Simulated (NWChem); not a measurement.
# PH (SMILES [PH]): UMP2/cc-pVTZ

What is the energy change on altering one bond length of PH at UMP2/cc-pVTZ? 

The results are computed with NWChem 7.3.0.

19 further runs of the same task are left out: 19 set aside as unsound or not needed. Runs told in other sessions of the task aren't counted.

**Experimental background.**

The values here are for the free PH radical in the gas phase and its deuterated form PD, all taken from reference works. For the X ³Σ⁻ ground state, an equilibrium P–H bond length of 1.422 Å is tabulated [2]. Rotational analysis of the emission bands of ³¹P²H gives r₀ = 1.429 Å in the same state and 1.461 Å in the excited A ³Π state [3], so the bond lengthens by 0.032 Å on excitation. The r₀ values are effective lengths for the lowest vibrational level and include zero-point motion, which makes them longer than the equilibrium length by roughly 0.01 Å.

The rotational constants B₀, from the electronic emission spectrum, are 8.412 cm⁻¹ (X ³Σ⁻) and 8.025 cm⁻¹ (A ³Π) for ³¹P¹H, and 4.363 and 4.175 cm⁻¹ for the same two states of ³¹P²H [3]. Deuteration nearly halves B₀ because it almost doubles the reduced mass, while the drop from X to A in both isotopologues reflects the longer bond of the excited state. These constants also refer to the lowest vibrational level, and so lie slightly below the equilibrium constants.

The harmonic frequency ωₑ of the ground state is tabulated as 2380 cm⁻¹ [2], but this is an old value, and later measurements give about 2365 cm⁻¹. The electron affinity of the neutral radical is 1.03 eV [1].

Sources

[1] a printed reference work, on molecular dipole moments, polarizabilities and electron affinities
[2] a printed reference work, on ab initio calculations of small molecule properties
[3] a printed reference work, on spectroscopic constants of diatomic molecules

The runs below aren't set against these values.

**1. The structure to begin with**

The species is PH (2 atoms), meant as a triplet with charge 0. As SMILES, `[PH]`. The shape is that of a PBE0-D4/def2-TZVP optimisation.

Bond lengths: P1–H2 1.428 Å.

**2. Energy and gradient at UMP2/cc-pVTZ**

Contents of m1.nw:

```
start m1
memory 2200 mb

geometry units angstrom noautosym nocenter noautoz
 P      0.000000     0.000000    -0.014610
 H      0.000000     0.000000     1.413680
end

basis spherical bse
 * library cc-pVTZ
end

scf
 triplet
 uhf
 thresh 1e-08
 maxiter 80
end

mp2
 freeze core 5
 tight
end

task mp2 gradient
```

The run is started by

```
$ nwchem m1.nw > m1.out
```

Output:

```text
[...]
  functions       =    48
[...]
  wavefunction    = UHF
[...]
         Total SCF energy =   -341.297699698019
      One electron energy =   -483.180602500325
      Two electron energy =    136.325446868991
 Nuclear repulsion energy =      5.557455933316
                       Sz =      1.0000
                 Sz(Sz+1) =      2.0000
                      S^2 =      2.0270
[...]
          Total MP2 energy          -341.403982127826
[...]
                         mp2 ENERGY GRADIENTS
    atom               coordinates                        gradient
                 x          y          z           x          y          z
   1 P       0.000000   0.000000  -0.027609    0.000000   0.000000  -0.003222
   2 H       0.000000   0.000000   2.671468   -0.000000  -0.000000   0.003222
[...]
```

Wall time 59 s (1 thread of Intel Xeon Platinum 8175M at 2.50GHz (Skylake/Cascade Lake), shared host); peak memory 0.12 GiB.

**3. The distorted shape: a single-point energy at UMP2/cc-pVTZ**

Contents of nw.nw:

```
START nw
TITLE "HP"
memory 2200 mb
charge 0
GEOMETRY units angstroms noautosym nocenter noautoz
 P        0.000000       0.000000      -0.228820
 H        0.000000       0.000000       1.413680
END
BASIS spherical bse
 * library cc-pVTZ
END
SCF
 triplet
 uhf
 thresh 1e-08
 maxiter 80
END
MP2
 freeze core 5
 tight
END
TASK mp2
```

The run is started by

```
$ nwchem nw.nw > nw.out
```

Output:

```text
[...]
  functions       =    48
[...]
  wavefunction    = UHF
[...]
         Total SCF energy =   -341.282662171764
      One electron energy =   -481.645509405547
      Two electron energy =    135.530178293147
 Nuclear repulsion energy =      4.832668940637
                       Sz =      1.0000
                 Sz(Sz+1) =      2.0000
                      S^2 =      2.0266
[...]
          Total MP2 energy          -341.390356546071
[...]
```

Wall time 28 s (1 thread of Intel Xeon Platinum 8175M at 2.50GHz (Skylake/Cascade Lake), shared host); peak memory 0.1 GiB.

**4. Summary of results**

Level: UMP2/cc-pVTZ, 5 core orbitals frozen.

| quantity | value |
| --- | --- |
| first shape: total energy | -341.40398 Eh |
| first shape: dipole moment (of the density that the program reports) | 0.50 D |
| first shape: HOMO energy (Hartree–Fock orbitals) (highest over α and β) | -10.49 eV |
| first shape: LUMO energy (Hartree–Fock orbitals) (lowest over α and β) | 1.33 eV |
| first shape: correlation energy (5 core orbitals frozen) | -106.3 mEh |
| first shape: ⟨S²⟩ of the reference determinant | 2.027 |
| first shape: largest force on an atom | 0.166 eV/Å |
| distorted shape: total energy | -341.39036 Eh |
| distorted shape: HOMO energy (Hartree–Fock orbitals) (highest over α and β) | -10.59 eV |
| distorted shape: LUMO energy (Hartree–Fock orbitals) (lowest over α and β) | 1.27 eV |
| distorted shape: correlation energy (5 core orbitals frozen) | -107.7 mEh |
| distorted shape: ⟨S²⟩ of the reference determinant | 2.027 |
| energy change with the P1–H2 bond stretched from 1.428 to 1.643 Å | 0.371 eV |

In words: With the P1–H2 bond stretched from 1.428 to 1.643 Å the energy rises by 0.37 eV (8.6 kcal/mol). The first shape isn't relaxed at this level, so the change isn't measured from a minimum.
